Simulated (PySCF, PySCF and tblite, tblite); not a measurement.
# CH2O2: a path driven as rotation about a bond, and NMR exchange, part 2 of 2

PySCF and tblite. Atoms count from 0. Earlier steps stand in the parts before.

## (9) Barriers, rates and exchange

What the job is given:

```
{"job": {"smiles": "O=CO", "charge": 0, "mult": 1, "motion": "rotation", "what": "ester", "atoms": [1, 2], "drives": [{"terms": [["t", [0, 1, 2, 4], 0.5], ["t", [3, 1, 2, 4], 0.5]], "by": 180, "n": 12}], "study": "path", "level": {"kind": "nmr", "xc": "PBE0", "basis": "pcSseg-2"}, "fields": [60, 250, 360], "first": 5, "seed": 780, "kind": "path"}, "charge": 0, "multiplicity": 1}
O     -3.387635     1.081188    -0.781146
C     -3.389439     0.637875     0.326108
O     -2.350841     0.605813     1.143779
H     -4.263443     0.190720     0.823623
H     -1.566077     0.997071     0.722859
```

What it wrote:

```text
stationary points (kcal/mol above the start)
  n  kind          group   xTB      DFT    lowest mode
  0  minimum      Cs       0.00     0.00     597.8
  1  saddle       C1      14.87    13.06    -677.3
  2  minimum      Cs       7.09     4.35     485.0

GFN2-xTB energies: T/K, barrier G, reaction G (kcal/mol), k forward, k back (1/s)
 150.00    13.56     6.79   1.09e-07        847
 200.00    13.56     6.79     0.0126   3.27e+05
 250.00    13.57     6.78       14.3    1.2e+07
 298.15    13.58     6.76   1.39e+03   1.26e+08
 350.00    13.59     6.75   4.75e+04   7.75e+08
 400.00    13.61     6.73    6.1e+05   2.89e+09
 500.00    13.67     6.68   2.22e+07   1.84e+10

PBE0/pcSseg-2 + D3(BJ) energies: T/K, barrier G, reaction G (kcal/mol), k forward, k back (1/s)
 150.00    11.76     4.05   4.61e-05       36.2
 200.00    11.76     4.04       1.18   3.08e+04
 250.00    11.77     4.03        541   1.82e+06
 298.15    11.77     4.02   2.91e+04   2.58e+07
 350.00    11.79     4.00   6.36e+05   2.01e+08
 400.00    11.81     3.98    5.9e+06   8.85e+08
 500.00    11.86     3.94   1.36e+08   7.15e+09
```

Barriers by level (kcal/mol; entropies in cal/(mol K)). Zero-point and thermal terms come from xTB in every row. ΔG‡ leaves symmetry out; the rate counts equivalent paths (a factor of 2); effective ΔG‡, where given, is the barrier that would give that rate by Eyring's equation alone:

| level | ΔE‡ | with zero-point | ΔH‡ | ΔS‡ | ΔG‡ (298 K) | ΔE of reaction | k at 298 K (1/s) | effective ΔG‡ |
| --- | --- | --- | --- | --- | --- | --- | --- | --- |
| GFN2-xTB | 14.87 | 13.57 | 13.51 | -0.2 | 13.58 | 7.09 | 1.4e+03 | 13.17 |
| PBE0/pcSseg-2 + D3(BJ) | 13.06 | 11.76 | 11.71 | -0.2 | 11.77 | 4.35 | 2.9e+04 | 11.36 |

Sites that the driver pairs across this motion, and where their lines would merge (no couplings; faster rotations or exchange between molecules can average them sooner):

| nucleus | sites: shielding (ppm) | proton frequency (MHz) | spread (Hz) | coalescence (K) | lines at 298 K |
| --- | --- | --- | --- | --- | --- |
| $^{17}$O | O0: -102.3; O0 (end): -125.2 | 360 | 1116 | not given | – |
| $^{17}$O | O2: 124.8; O2 (end): 110.4 | 360 | 702 | not given | – |
| $^{13}$C | C1: 19.4; C1 (end): 23.0 | 360 | 326 | not given | – |
| $^{1}$H | H3: 23.57; H3 (end): 22.87 | 360 | 253 | not given | – |
| $^{1}$H | H4: 25.29; H4 (end): 25.32 | 360 | 12 | not given | – |

A dash: the driver gave no coalescence for this row (it judged the minor form too scarce).

Rows that set an atom against itself at the end compare its shielding in the two forms.

Lines of quadrupolar nuclei are broad, so their coalescence could hardly be seen.

## (10) Nudged elastic band, band settings drawn wide

What the job is given:

```
{"job": {"images": 13, "spring": 0.05, "start": "scan", "climb": true, "fmax": 0.1, "method": "GFN1-xTB", "steps": 200, "xc": "GFN1-xTB", "basis": "xTB", "kind": "neb"}, "charge": 0, "multiplicity": 1}
O     -3.387635     1.081188    -0.781146
C     -3.389439     0.637875     0.326108
O     -2.350841     0.605813     1.143779
H     -4.263443     0.190720     0.823623
H     -1.566077     0.997071     0.722859
```

What it wrote:

```text
image   E - E0 / eV
  0       0.0000
  1       0.0348
  2       0.1303
  3       0.2616
  4       0.3923
  5       0.5105
  6       0.5857
  7       0.5995
  8       0.5587
  9       0.4925
 10       0.4124
 11       0.3549
 12       0.3325
```

The highest point is number 7, 13.8 kcal/mol above the first.

## (11) Shieldings, start: PBE0/aug-pcSseg-1

What the job is given:

```
{"job": {"kind": "nmr", "xc": "PBE0", "basis": "aug-pcSseg-1", "pop": false}, "charge": 0, "multiplicity": 1}
O     -3.387635     1.081188    -0.781146
C     -3.389439     0.637875     0.326108
O     -2.350841     0.605813     1.143779
H     -4.263443     0.190720     0.823623
H     -1.566077     0.997071     0.722859
```

What it wrote:

```text
coarse grid: 4504 points
cycle   1  E = -189.3841481294  dE =  5.464e-01  |g| = 8.512e-01  |ddm| = 2.170e+00
cycle   2  E = -189.0683745303  dE =  3.158e-01  |g| = 1.553e+00  |ddm| = 1.358e+00
cycle   3  E = -189.5054258935  dE = -4.371e-01  |g| = 2.586e-01  |ddm| = 9.877e-01
cycle   4  E = -189.5168452144  dE = -1.142e-02  |g| = 6.827e-02  |ddm| = 1.914e-01
cycle   5  E = -189.5176211074  dE = -7.759e-04  |g| = 1.068e-02  |ddm| = 4.143e-02
cycle   6  E = -189.5176444047  dE = -2.330e-05  |g| = 2.879e-03  |ddm| = 8.294e-03
cycle   7  E = -189.5176460590  dE = -1.654e-06  |g| = 6.229e-04  |ddm| = 2.031e-03
final grid: 44368 points
cycle   8  E = -189.5553614034  dE = -1.829e-06  |g| = 1.039e-02  |ddm| = 1.746e-02
cycle   9  E = -189.5553236583  dE =  3.775e-05  |g| = 1.794e-02  |ddm| = 1.412e-02
cycle  10  E = -189.5553787344  dE = -5.508e-05  |g| = 2.163e-03  |ddm| = 9.617e-03
cycle  11  E = -189.5553795685  dE = -8.342e-07  |g| = 1.358e-04  |ddm| = 1.291e-03
cycle  12  E = -189.5553795717  dE = -3.193e-09  |g| = 3.442e-05  |ddm| = 1.151e-04
cycle  13  E = -189.5553795720  dE = -2.487e-10  |g| = 8.997e-06  |ddm| = 2.866e-05
converged SCF energy = -189.5553795720

GIAO shielding tensors (ppm)
atom      isotropic    diamagn.    paramagn.     s11        s22        s33       span
  0 O      -97.719     396.588    -494.307   -349.899   -207.994    264.735    614.635
  1 C       21.549     233.626    -212.077    -86.204     68.579     82.272    168.476
  2 O      124.215     399.319    -275.103    -32.777    156.810    248.614    281.391
  3 H       23.428      18.667       4.761     19.988     23.690     26.605      6.617
  4 H       25.255      34.055      -8.799     20.594     22.982     32.189     11.595
```

Wall time 5.1 s (1 thread of AMD EPYC, shared host); peak memory 0.39 GiB.

Key values: HOMO -8.57 eV, LUMO -0.22 eV; dipole 1.71 D.

## (12) Single-point energy, saddle of leg 1: PBE0/aug-pcSseg-1

What the job is given:

```
{"job": {"kind": "sp", "xc": "PBE0", "basis": "aug-pcSseg-1", "pop": false}, "charge": 0, "multiplicity": 1}
O     -0.568008     0.238660    -1.342907
C     -0.365913    -0.075617    -0.218252
O      0.859389    -0.330048     0.299105
H     -1.178428    -0.257028     0.515450
H      1.252961     0.424032     0.746604
```

What it wrote:

```text
coarse grid: 4504 points
cycle   1  E = -189.3482381480  dE =  5.466e-01  |g| = 8.903e-01  |ddm| = 2.132e+00
cycle   2  E = -188.9766050441  dE =  3.716e-01  |g| = 1.666e+00  |ddm| = 1.582e+00
cycle   3  E = -189.4868705290  dE = -5.103e-01  |g| = 2.295e-01  |ddm| = 1.121e+00
cycle   4  E = -189.4954979719  dE = -8.627e-03  |g| = 7.778e-02  |ddm| = 1.796e-01
cycle   5  E = -189.4965174721  dE = -1.020e-03  |g| = 8.507e-03  |ddm| = 4.617e-02
cycle   6  E = -189.4965309413  dE = -1.347e-05  |g| = 2.649e-03  |ddm| = 6.177e-03
cycle   7  E = -189.4965323117  dE = -1.370e-06  |g| = 7.166e-04  |ddm| = 1.989e-03
final grid: 44368 points
cycle   8  E = -189.5341960039  dE = -3.394e-06  |g| = 1.024e-02  |ddm| = 1.692e-02
cycle   9  E = -189.5341551786  dE =  4.083e-05  |g| = 1.828e-02  |ddm| = 1.503e-02
cycle  10  E = -189.5342130446  dE = -5.787e-05  |g| = 1.983e-03  |ddm| = 1.020e-02
cycle  11  E = -189.5342137411  dE = -6.965e-07  |g| = 1.660e-04  |ddm| = 1.211e-03
cycle  12  E = -189.5342137460  dE = -4.905e-09  |g| = 5.074e-05  |ddm| = 1.633e-04
cycle  13  E = -189.5342137466  dE = -5.545e-10  |g| = 9.786e-06  |ddm| = 3.936e-05
converged SCF energy = -189.5342137466
```

Run time: 2.5 s. Hardware: 1 thread of AMD EPYC, shared host; peak memory 0.39 GiB.

In short: HOMO -8.65 eV, LUMO -0.86 eV; dipole 2.85 D.

## (13) Shieldings, end: PBE0/aug-pcSseg-1

What the job is given:

```
{"job": {"kind": "nmr", "xc": "PBE0", "basis": "aug-pcSseg-1", "pop": false}, "charge": 0, "multiplicity": 1}
O     -3.650424     0.642681    -0.976452
C     -3.307538     0.680117     0.159000
O     -2.031209     0.753038     0.540432
H     -4.025607     0.657157     1.006620
H     -1.908782     0.774878     1.497533
```

What it wrote:

```text
coarse grid: 4504 points
cycle   1  E = -189.3642260805  dE =  5.560e-01  |g| = 8.813e-01  |ddm| = 2.122e+00
cycle   2  E = -188.9371194462  dE =  4.271e-01  |g| = 1.730e+00  |ddm| = 1.570e+00
cycle   3  E = -189.4989016068  dE = -5.618e-01  |g| = 2.563e-01  |ddm| = 1.167e+00
cycle   4  E = -189.5096666353  dE = -1.077e-02  |g| = 8.744e-02  |ddm| = 1.967e-01
cycle   5  E = -189.5109689335  dE = -1.302e-03  |g| = 7.144e-03  |ddm| = 4.826e-02
cycle   6  E = -189.5109780631  dE = -9.130e-06  |g| = 2.418e-03  |ddm| = 5.275e-03
final grid: 44368 points
cycle   7  E = -189.5486928389  dE =  1.124e-06  |g| = 1.161e-02  |ddm| = 1.893e-02
cycle   8  E = -189.5486346425  dE =  5.820e-05  |g| = 2.146e-02  |ddm| = 1.695e-02
cycle   9  E = -189.5487146402  dE = -8.000e-05  |g| = 2.112e-03  |ddm| = 1.177e-02
cycle  10  E = -189.5487154196  dE = -7.794e-07  |g| = 2.413e-04  |ddm| = 1.272e-03
cycle  11  E = -189.5487154299  dE = -1.030e-08  |g| = 5.140e-05  |ddm| = 1.624e-04
cycle  12  E = -189.5487154305  dE = -5.768e-10  |g| = 1.290e-05  |ddm| = 4.416e-05
converged SCF energy = -189.5487154305

GIAO shielding tensors (ppm)
atom      isotropic    diamagn.    paramagn.     s11        s22        s33       span
  0 O     -119.497     392.603    -512.100   -431.428   -198.411    271.348    702.776
  1 C       25.142     227.477    -202.335    -80.589     74.089     81.926    162.515
  2 O      109.543     407.532    -297.988    -78.762    172.782    234.610    313.372
  3 H       22.726      15.616       7.110     18.835     23.199     26.143      7.308
  4 H       25.340      33.847      -8.508     22.512     22.846     30.661      8.149
```

It took 5 s on 1 thread of AMD EPYC, shared host; peak memory 0.39 GiB.

Key values: HOMO -8.49 eV, LUMO -0.56 eV; dipole 3.94 D.

## (14) Second level: PBE0/aug-pcSseg-1 + D3(BJ)

What the job is given:

```
{"job": {"smiles": "O=CO", "charge": 0, "mult": 1, "motion": "rotation", "what": "ester", "atoms": [1, 2], "drives": [{"terms": [["t", [0, 1, 2, 4], 0.5], ["t", [3, 1, 2, 4], 0.5]], "by": 180, "n": 12}], "study": "path", "level": {"kind": "nmr", "xc": "PBE0", "basis": "aug-pcSseg-1", "wide": true}, "fields": [60, 250, 360], "first": 5, "seed": 780, "kind": "pathvar"}, "charge": 0, "multiplicity": 1}
O     -3.387635     1.081188    -0.781146
C     -3.389439     0.637875     0.326108
O     -2.350841     0.605813     1.143779
H     -4.263443     0.190720     0.823623
H     -1.566077     0.997071     0.722859
```

What it wrote:

```text
stationary points (kcal/mol above the start)
  n  kind          group   xTB      DFT    lowest mode
  0  minimum      Cs       0.00     0.00     597.8
  1  saddle       C1      14.87    13.29    -677.3
  2  minimum      Cs       7.09     4.19     485.0

GFN2-xTB energies: T/K, barrier G, reaction G (kcal/mol), k forward, k back (1/s)
 150.00    13.56     6.79   1.09e-07        847
 200.00    13.56     6.79     0.0126   3.27e+05
 250.00    13.57     6.78       14.3    1.2e+07
 298.15    13.58     6.76   1.39e+03   1.26e+08
 350.00    13.59     6.75   4.75e+04   7.75e+08
 400.00    13.61     6.73    6.1e+05   2.89e+09
 500.00    13.67     6.68   2.22e+07   1.84e+10

PBE0/pcSseg-2 + D3(BJ) energies: T/K, barrier G, reaction G (kcal/mol), k forward, k back (1/s)
 150.00    11.76     4.05   4.61e-05       36.2
 200.00    11.76     4.04       1.18   3.08e+04
 250.00    11.77     4.03        541   1.82e+06
 298.15    11.77     4.02   2.91e+04   2.58e+07
 350.00    11.79     4.00   6.36e+05   2.01e+08
 400.00    11.81     3.98    5.9e+06   8.85e+08
 500.00    11.86     3.94   1.36e+08   7.15e+09

PBE0/aug-pcSseg-1 + D3(BJ) energies: T/K, barrier G, reaction G (kcal/mol), k forward, k back (1/s)
 150.00    11.98     3.89   2.17e-05       10.1
 200.00    11.98     3.89      0.669   1.18e+04
 250.00    11.99     3.88        344   8.43e+05
 298.15    12.00     3.86   1.99e+04   1.35e+07
 350.00    12.01     3.85   4.61e+05   1.16e+08
 400.00    12.03     3.83   4.45e+06   5.47e+08
 500.00    12.09     3.78   1.09e+08   4.87e+09
```

Barriers by level (kcal/mol; entropies in cal/(mol K)). Zero-point and thermal terms come from xTB in every row. ΔG‡ leaves symmetry out; the rate counts equivalent paths (a factor of 2); effective ΔG‡, where given, is the barrier that would give that rate by Eyring's equation alone:

| level | ΔE‡ | with zero-point | ΔH‡ | ΔS‡ | ΔG‡ (298 K) | ΔE of reaction | k at 298 K (1/s) | effective ΔG‡ |
| --- | --- | --- | --- | --- | --- | --- | --- | --- |
| GFN2-xTB | 14.87 | 13.57 | 13.51 | -0.2 | 13.58 | 7.09 | 1.4e+03 | 13.17 |
| PBE0/pcSseg-2 + D3(BJ) | 13.06 | 11.76 | 11.71 | -0.2 | 11.77 | 4.35 | 2.9e+04 | 11.36 |
| PBE0/aug-pcSseg-1 + D3(BJ) | 13.29 | 11.99 | 11.93 | -0.2 | 12.00 | 4.19 | 2e+04 | 11.59 |

## (15) Outcome

What follows sums up all 2 parts.

| quantity | value |
| --- | --- |
| barrier (PBE0/pcSseg-2 + D3(BJ)) | ΔE‡ 13.1, ΔG‡(298 K) 11.8 kcal/mol |
| barrier (GFN2-xTB) | ΔE‡ 14.9 kcal/mol |
| rate at 298 K | 2.9e+04 s⁻¹ |
| end of the path | 4.3 kcal/mol from the start |

DFT puts the top 13.1 kcal/mol above the start (xTB: 14.9); the rate from the DFT barrier is 2.9e+04 s⁻¹ at 298 K. An error of 1.4 kcal/mol changes that rate tenfold. PBE0/aug-pcSseg-1 + D3(BJ) moves the barrier from 13.1 to 13.3 kcal/mol.
